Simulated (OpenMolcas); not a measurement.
**One shape, several levels: triplet SiCl2**

Wanted: a comparison of 6 runs (UHF/3-21G, U-revPBE/cc-pVTZ, UBHLYP/cc-pVTZ, UM06-2X/cc-pVTZ, UPBE/cc-pVTZ, UPBE0/cc-pVTZ) of triplet SiCl2. 

The results are computed with OpenMolcas 26.06.

**What is known from experiment.**

Dichlorosilylene is a bent triatomic molecule with a singlet ground state, ¹A₁. The properties below are for the gas and are quoted from reference works.

Spectroscopy gives a ground-state Si–Cl bond length r₀ of 2.068 Å and a Cl–Si–Cl angle of 101.5° [4]. The r₀ length includes zero-point motion and should exceed the equilibrium length of a static calculation by a few thousandths of an ångström. The symmetric stretch ν₁ lies at 521.6 cm⁻¹ and the bend ν₂ at 200.6 cm⁻¹ [4].

The origin T₀₀ of the transition from the ground state to the excited ¹B₁ state is at 30013.5 cm⁻¹ [4], about 3.7 eV. In the excited state the bond shortens to 2.032 Å and the angle opens to 123.4° [4]. Because the angle changes by 21.9°, a vertical excitation energy calculated at the ground-state geometry lies above T₀₀; the closer counterpart is the energy difference between the two relaxed states, corrected for their zero-point energies. Laser-induced fluorescence detects the molecule in silicon chloride or chlorine plasmas with excitation at 320 nm [5]. That photon energy is about 0.15 eV above the origin, so the wavelength does not mark the origin itself.

For the standard enthalpy of formation of the gas, one compilation lists −171 ± 3 kJ/mol from mass spectrometry, −167 kJ/mol from tensimetric work and −163 ± 2 kJ/mol from flow, static and equilibrium measurements [1]. Other compiled values are −169 ± 3 kJ/mol at 298 K [3] and −165.64 kJ/mol [2]. These values span 8 kJ/mol, and the stated error ranges of the two extremes do not overlap. They can expose a gross error in a calculated enthalpy but are not a fine test.

Sources

[1] a printed reference work, on structures and heats of formation of silylenes
[2] a printed reference work, on thermochemical and exergy tables of inorganic chemicals
[3] a printed reference work, on enthalpies of formation of free radicals
[4] a printed reference work, on spectroscopy of triatomic heavy carbene analogs
[5] a printed reference work, on laser-induced fluorescence detection of plasma species

This is context; the session makes no direct comparison.

## 1. The structure to begin with

SiCl2: 3 atoms, total charge 0, spin state triplet. SMILES of the parent species: `Cl[Si]Cl`. The shape is that of a PBE0-D4/def2-TZVP optimisation. That shape belongs to the parent species and isn't relaxed for this state.

Bond lengths: Cl1–Si2 2.077 Å, Si2–Cl3 2.077 Å. Angles: Cl1–Si2–Cl3 101.3°.

## 2. A single-point energy at UHF/3-21G (run 1)

Contents of calc.inp:

```
* Cl2Si Hartree-Fock
&GATEWAY
BASLIB=$CurrDir
COORD
3
angstrom
Cl       0.293800       1.603800       0.338000
Si      -0.770100      -0.010400      -0.422000
Cl       0.476300      -1.593400       0.084000
BASIS=3-21G
GROUP=NoSym
&SEWARD
&SCF
UHF
SPIN=3
THRESHOLDS=1e-10 1e-07 1e-07 1e-05
PRORBITALS=1 1
```

The basis set 3-21G is read from a file made from the Basis Set Exchange's data (not shown).

Run with:

```
export MOLCAS_MEM=1860
pymolcas calc.inp > calc.log
```

Output:

```text
--- Start Module: gateway ---
[...]
--- Stop Module: gateway /rc=_RC_ALL_IS_WELL_ ---
--- Start Module: seward ---
[...]
      Basis functions           39
--- Stop Module: seward /rc=_RC_ALL_IS_WELL_ ---
[...]
--- Start Module: scf ---
[...]
       Convergence after  17 Iterations
[...]
::    Total SCF energy                              -1201.9868290579
[...]
      Total spin, S                                     1.0015400055
[...]
      Total electronic charge=   48.000000
      Total            charge=   -0.000000
[...]
      Dipole Moment (debye):
      Origin of the operator (angstrom)=    0.0550    0.0007    0.0301
                   X= -3.1716E+00               Y= -4.2627E-02               Z= -1.7380E+00           Total=  3.6169E+00
      Quadrupole Moment (debye*angstrom):
[...]
--- Stop Module: scf /rc=_RC_ALL_IS_WELL_ ---
[...]
```

Run time: 3.9 s. Hardware: 1 thread of AMD EPYC 7R43 (Zen 3), shared host; peak memory 0.37 GiB.

## 3. The energy at U-revPBE/cc-pVTZ (run 2)

Contents of coord.xyz:

```xyz
3

Cl     0.293800     1.603800     0.338000
Si    -0.770100    -0.010400    -0.422000
Cl     0.476300    -1.593400     0.084000
```

Contents of calc.input:

```
&gateway
 baslib=$CurrDir
 coord=coord.xyz
 basis=cc-pVTZ
 group=NoSym

&seward
 gridinput
 Grid=UltraFine
 End of Grid

&scf
 uhf
 spin=3
 ksdft=revPBE
 thresholds=1e-10 1e-07 1e-07 1e-05
 prorbitals=1 2
```

The basis set cc-pVTZ is read from a file made from the Basis Set Exchange's data (not shown).

Run with:

```
export MOLCAS_MEM=1860
pymolcas calc.input > calc.log
```

Output:

```text
--- Start Module: gateway ---
[...]
--- Stop Module: gateway /rc=_RC_ALL_IS_WELL_ ---
--- Start Module: seward ---
[...]
      Basis functions          102
--- Stop Module: seward /rc=_RC_ALL_IS_WELL_ ---
[...]
--- Start Module: scf ---
[...]
       Convergence after  18 Iterations
[...]
::    Total KS-DFT energy                           -1209.6995431225
[...]
      Total spin, S                                     1.0010317919
[...]
      Total electronic charge=   48.000000
      Total            charge=   -0.000000
[...]
      Dipole Moment (debye):
      Origin of the operator (angstrom)=    0.0550    0.0007    0.0301
                   X= -9.4573E-01               Y= -1.2514E-02               Z= -5.1821E-01           Total=  1.0785E+00
      Quadrupole Moment (debye*angstrom):
[...]
--- Stop Module: scf /rc=_RC_ALL_IS_WELL_ ---
[...]
```

Wall time 48 s (1 thread of AMD EPYC 7R43 (Zen 3), shared host); peak memory 0.57 GiB.

Runs 3 to 5 aren't shown in full; the table further down has their settings and results.

## 4. The energy at UPBE0/cc-pVTZ (run 6)

Contents of test.inp:

```
>>> EXPORT MOLCAS_PRINT=2
&GATEWAY
BasLib=$CurrDir
Coord
3
angstrom
Cl       0.293800       1.603800       0.338000
Si      -0.770100      -0.010400      -0.422000
Cl       0.476300      -1.593400       0.084000
Basis=cc-pVTZ
Group=NoSym
&SEWARD
GridInput
Grid=UltraFine
End of Grid
&SCF
UHF
Spin=3
KSDFT=PBE0
Thresholds=1e-10 1e-07 1e-07 1e-05
PrOrbitals=0
```

The basis set cc-pVTZ is read from a file made from the Basis Set Exchange's data (not shown).

Run with:

```
export MOLCAS_MEM=1860
pymolcas test.inp > test.log
```

Output:

```text
--- Start Module: gateway ---
[...]
--- Stop Module: gateway /rc=_RC_ALL_IS_WELL_ ---
--- Start Module: seward ---
[...]
      Basis functions          102
--- Stop Module: seward /rc=_RC_ALL_IS_WELL_ ---
[...]
--- Start Module: scf ---
[...]
       Convergence after  18 Iterations
[...]
::    Total KS-DFT energy                           -1209.5051965358
[...]
      Total spin, S                                     1.0011757986
[...]
      Total electronic charge=   48.000000
      Total            charge=   -0.000000
[...]
      Dipole Moment (debye):
      Origin of the operator (angstrom)=    0.0550    0.0007    0.0301
                   X= -1.1460E+00               Y= -1.5210E-02               Z= -6.2797E-01           Total=  1.3069E+00
      Quadrupole Moment (debye*angstrom):
[...]
--- Stop Module: scf /rc=_RC_ALL_IS_WELL_ ---
[...]
```

It took 51 s on 1 thread of AMD EPYC 7R43 (Zen 3), shared host; peak memory 0.57 GiB.

## 5. The series

| run | level | integration grid | energy (Eh) | dipole moment (D) | HOMO energy (eV) | LUMO energy (eV) | wall time |
| --- | --- | --- | --- | --- | --- | --- | --- |
| 1 | UHF/3-21G | – | -1201.986829 | 3.62 | -8.97 | -1.92 | 3.9 s |
| 2 | U-revPBE/cc-pVTZ | UltraFine | -1209.699543 | 1.08 | -4.33 | – | 48 s |
| 3 | UBHLYP/cc-pVTZ | UltraFine | -1209.925934 | 1.53 | -6.37 | -4.38 | 53 s |
| 4 | UM06-2X/cc-pVTZ | UltraFine | -1209.878989 | 1.64 | -6.33 | -4.76 | 69 s |
| 5 | UPBE/cc-pVTZ | UltraFine | -1209.405019 | 1.05 | -4.34 | – | 49 s |
| 6 | UPBE0/cc-pVTZ | UltraFine | -1209.505197 | 1.31 | -5.50 | -5.09 | 51 s |

## 6. What came out

| quantity | value |
| --- | --- |
| run 6: total energy | -1209.50520 Eh |
| run 6: dipole moment | 1.31 D |
| run 6: HOMO energy (highest over α and β) | -5.50 eV |
| run 6: LUMO energy (lowest over α and β) | -5.09 eV |
| run 6: ⟨S²⟩ | 2.004 |

In words: The dipole moment (its size) runs from 1.05 D (UPBE/cc-pVTZ) to 3.62 D (UHF/3-21G). The two ends differ in method and basis. Totals of different functionals can't be ranked against each other. All runs together took 4.6 min, the longest 69 s.
